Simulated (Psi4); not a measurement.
# MP2/def2-SVPD run of C2HF3 (SMILES FC=C(F)F)

Aim: the vertical singlet–triplet gap of C2HF3 at MP2/def2-SVPD, from 2 runs. 

The results are computed with Psi4 1.11.

1 further run of the same task is left out (set aside as unsound or not needed).

**What is known from experiment.**

A reference work gives 0 K onsets for three dissociative photoionization channels of the gas. Formation of CHF₂⁺ + CF begins at 13.856 ± 0.007 eV, of CF⁺ + CHF₂ at 14.16 ± 0.03 eV, and of CHF⁺ + CF₂ at 14.54 ± 0.02 eV [1]. The first two channels give the same pair of fragments, which requires an atom to migrate between the carbons before the C–C bond breaks, and differ only in which fragment carries the charge, so their separation of 0.30 eV is the amount by which the ionisation energy of CF exceeds that of CHF₂. All three onsets include zero-point energy. The fragments hold less of it than the parent molecule, which places the onsets below purely electronic reaction energies by roughly 0.1–0.3 eV, more than the quoted uncertainties.

The gas-phase enthalpy of formation derived from photoionization onsets is −494.6 ± 4.8 kJ/mol at 0 K and −499.9 ± 4.8 kJ/mol at 298 K [1]. These are one determination expressed at two temperatures, not two independent results.

Reference works also give a first ionisation potential of 10.14 eV [2] and a proton affinity of 699.4 kJ/mol [3], the latter being the enthalpy released when the molecule takes up a proton.

For the magnitude of the electric dipole moment, two reference works give 1.32 D [4] and 1.40 D [5], a difference of 0.08 D, or about 6%. The higher value carries a lower accuracy grade in its source.

Sources

[1] a printed reference work, on dissociative photoionization thermochemistry of fluorinated ethenes
[2] a printed reference work, on ionization potentials of molecular species
[3] a printed reference work, on gas-phase proton affinities of small molecules
[4] a printed reference work, on electric dipole moments of small molecules
[5] a printed reference work, on selected electric dipole moments of small molecules

The runs below aren't set against these values.

## Step 1: Starting point

C2HF3 has 6 atoms, charge 0, and is taken as a singlet. SMILES: `FC=C(F)F`. The shape is that of a PBE0-D4/def2-TZVP optimisation.

Bond lengths: F1–C2 1.332 Å, C2–C3 1.320 Å, C3–F4 1.308 Å, C3–F5 1.312 Å, C2–H6 1.080 Å. Angles: F1–C2–C3 120.8°, C2–C3–F4 125.2°, C2–C3–F5 122.9°, F4–C3–F5 111.9°, F1–C2–H6 116.4°, C3–C2–H6 122.8°.

## Step 2: A single-point energy at MP2/def2-SVPD

Input file input.json:

```json
{
 "schema_name": "qcschema_input",
 "schema_version": 1,
 "molecule": {
  "schema_name": "qcschema_molecule",
  "schema_version": 2,
  "symbols": ["F", "C", "C", "F", "F", "H"],
  "geometry": [-1.67429735, -1.46567158, 2.4791317, -0.66764024, 0.34317426, 1.04615238, 0.64760914, -0.22922378, -0.99512978, 1.09188375, -2.52108362, -1.80525537, 1.67335248, 1.48721446, -2.46250211, -0.99135032, 2.26464779, 1.6504868],
  "molecular_charge": 0,
  "molecular_multiplicity": 1,
  "fix_symmetry": "c1"
 },
 "driver": "energy",
 "model": {
  "method": "mp2",
  "basis": "def2-SVPD"
 },
 "keywords": {
  "puream": true,
  "e_convergence": 1e-09,
  "d_convergence": 1e-08,
  "scf_type": "pk",
  "num_frozen_docc": 5,
  "mp2_type": "conv"
 }
}
```

Started as:

```
$ psi4 --qcschema input.json -n 1 --memory 1600MB
```

stdout:

```text
[...]
  Running in c1 symmetry.
[...]
  Nuclear repulsion =  173.973934946271527
[...]
  Multiplicity = 1
[...]
  Nalpha       = 20
  Nbeta        = 20
[...]
    Number of basis functions: 117
[...]
   @RHF iter   1:  -374.22817130789565   -4.44300e-01   3.49861e-03 DIIS/ADIIS
[...]
   @RHF iter  12:  -374.29879301470726   -5.51381e-12   4.50716e-09 DIIS
[...]
    Orbital Energies [Eh]
    ---------------------
    Doubly Occupied:
       1A    -26.365196     2A    -26.364530     3A    -26.335452
       4A    -11.447455     5A    -11.353441     6A     -1.704297
       7A     -1.639203     8A     -1.629481     9A     -1.078869
      10A     -0.904553    11A     -0.833522    12A     -0.819895
      13A     -0.789486    14A     -0.743163    15A     -0.718058
      16A     -0.710769    17A     -0.706435    18A     -0.685386
      19A     -0.613360    20A     -0.401861
[...]
  @RHF Final Energy:  -374.29879301470726
   => Energetics <=
    Nuclear Repulsion Energy =            173.9739349462715268
    One-Electron Energy =                -864.8566317399813670
    Two-Electron Energy =                 316.5839037790025259
    Total Energy =                       -374.2987930147072575
[...]
 Multipole Moments:
 ------------------------------------------------------------------------------------
     Multipole            Electronic (a.u.)      Nuclear  (a.u.)        Total (a.u.)
 ------------------------------------------------------------------------------------
 L = 1.  Multiply by 2.5417464519 to convert [e a0] to [Debye]
 Dipole X            :          0.7342279           -0.7984015           -0.0641736
 Dipole Y            :         -1.2623517            1.8358430            0.5734913
 Dipole Z            :         -1.1935809            1.3244476            0.1308667
 Magnitude           :                                                    0.5917235
[...]
	SCS-MP2 Total Energy (a.u.)        :  -375.10817797184228
	SOS-MP2 Total Energy (a.u.)        :  -375.03203393281211
	SCSN-MP2 Total Energy (a.u.)       :  -374.70083354078645
[...]
	SOS-PI-MP2 Total Energy (a.u.)     :  -375.15424075249626
[...]
	MP2 Total Energy (a.u.)            :  -375.13825923021841
[...]
```

The result, in JSON:

```text
{
 "driver": "energy",
 "model": {
  "method": "mp2",
  "basis": "def2-SVPD"
 },
 "success": true,
 "return_result": -375.1382592302184,
 "properties": {
  "calcinfo_nbasis": 117,
  "calcinfo_nmo": 117,
  "calcinfo_nalpha": 20,
  "calcinfo_nbeta": 20,
  "calcinfo_natom": 6,
  "nuclear_repulsion_energy": 173.97393494627153,
  "return_energy": -375.1382592302184,
  "scf_one_electron_energy": -864.8566317399814,
  "scf_two_electron_energy": 316.5839037790025,
  "scf_dipole_moment": [-0.06417362072970945, 0.5734913391523613, 0.13086669973670761],
  "scf_total_energy": -374.29879301470726,
  "scf_iterations": 12,
  "mp2_same_spin_correlation_energy": -0.2284321170904204,
  "mp2_opposite_spin_correlation_energy": -0.6110340984207243,
  "mp2_singles_energy": 0.0,
  "mp2_doubles_energy": -0.8394662155111448,
  "mp2_correlation_energy": -0.8394662155111519,
  "mp2_total_energy": -375.1382592302184
 }
}
```

Wall time 6.6 s (1 thread of AMD EPYC 9R45 (Zen 5), shared host); peak memory 0.96 GiB.

## Step 3: The triplet

Input file input.inp:

```
memory 1600 mb

molecule {
  0 3
  F     -0.886000    -0.775600     1.311900
  C     -0.353300     0.181600     0.553600
  C      0.342700    -0.121300    -0.526600
  F      0.577800    -1.334100    -0.955300
  F      0.885500     0.787000    -1.303100
  H     -0.524600     1.198400     0.873400
  units angstrom
  symmetry c1
}

set {
  basis           def2-SVPD
  reference       uhf
  puream          true
  e_convergence   1e-09
  d_convergence   1e-08
  scf_type        pk
  num_frozen_docc 5
  mp2_type        conv
  maxiter         200
}

energy("mp2")
```

Started as:

```
$ psi4 -n 1 input.inp input.out
```

input.out:

```text
[...]
  Running in c1 symmetry.
[...]
  Nuclear repulsion =  173.973934715587177
[...]
  Multiplicity = 3
[...]
  Nalpha       = 21
  Nbeta        = 19
[...]
    Number of basis functions: 117
[...]
   @UHF iter   1:  -374.08112550912949   -2.97255e-01   3.16806e-03 DIIS/ADIIS
[...]
   @UHF iter  17:  -374.15578662127285   -3.69482e-12   3.84401e-09 DIIS
[...]
   @S^2 Observed:                2.021323828E+00
[...]
    Orbital Energies [Eh]
    ---------------------
    Alpha Occupied:
       1A    -26.357652     2A    -26.351701     3A    -26.347655
       4A    -11.400764     5A    -11.352307     6A     -1.696590
       7A     -1.644382     8A     -1.626438     9A     -1.123469
      10A     -0.909776    11A     -0.829305    12A     -0.829167
      13A     -0.820881    14A     -0.756079    15A     -0.744998
      16A     -0.725776    17A     -0.703601    18A     -0.674357
      19A     -0.621851    20A     -0.535741    21A     -0.261919
    Alpha Virtual:
      22A      0.085341    23A      0.115302    24A      0.151868
      25A      0.176917    26A      0.181889    27A      0.198141
[...]
  @UHF Final Energy:  -374.15578662127285
   => Energetics <=
    Nuclear Repulsion Energy =            173.9739347155871769
    One-Electron Energy =                -864.9257292809268165
    Two-Electron Energy =                 316.7960079440668437
    Total Energy =                       -374.1557866212728527
  UHF NO Occupations:
  HONO-2 :   19  A 1.9955237
  HONO-1 :   20  A 1.0000000
[...]
 Multipole Moments:
 ------------------------------------------------------------------------------------
     Multipole            Electronic (a.u.)      Nuclear  (a.u.)        Total (a.u.)
 ------------------------------------------------------------------------------------
 L = 1.  Multiply by 2.5417464519 to convert [e a0] to [Debye]
 Dipole X            :          0.6739342           -0.7984015           -0.1244673
 Dipole Y            :         -1.2731112            1.8358430            0.5627318
 Dipole Z            :         -1.1021255            1.3244476            0.2223221
 Magnitude           :                                                    0.6177267
[...]
	SCS-MP2 Total Energy (a.u.)        :  -374.92166345531462
	SOS-MP2 Total Energy (a.u.)        :  -374.84795052257027
	SCSN-MP2 Total Energy (a.u.)       :  -374.54499090616304
[...]
	SOS-PI-MP2 Total Energy (a.u.)     :  -374.96331117278646
[...]
	MP2 Total Energy (a.u.)            :  -374.95372867058705
[...]
```

It took 9 s on 1 thread of AMD EPYC 9R45 (Zen 5), shared host; peak memory 0.97 GiB.

## Step 4: Outcome

Level: MP2/def2-SVPD, 5 core orbitals frozen.

```
                                                           quantity          value
                                              singlet: total energy  -375.13826 Eh
                       singlet: HOMO energy (Hartree–Fock orbitals)      -10.94 eV
                       singlet: LUMO energy (Hartree–Fock orbitals)        2.41 eV
                     singlet: HOMO–LUMO gap (Hartree–Fock orbitals)       13.35 eV
               singlet: correlation energy (5 core orbitals frozen)     -839.5 mEh
                                              triplet: total energy  -374.95373 Eh
triplet: HOMO energy (Hartree–Fock orbitals) (highest over α and β)       -7.13 eV
 triplet: LUMO energy (Hartree–Fock orbitals) (lowest over α and β)        0.75 eV
               triplet: correlation energy (5 core orbitals frozen)     -797.9 mEh
                         triplet: ⟨S²⟩ of the reference determinant          2.021
                   vertical energy of the triplet above the singlet       5.021 eV
```

What this shows: At this shape the triplet lies 5.02 eV (116 kcal/mol) above the singlet.
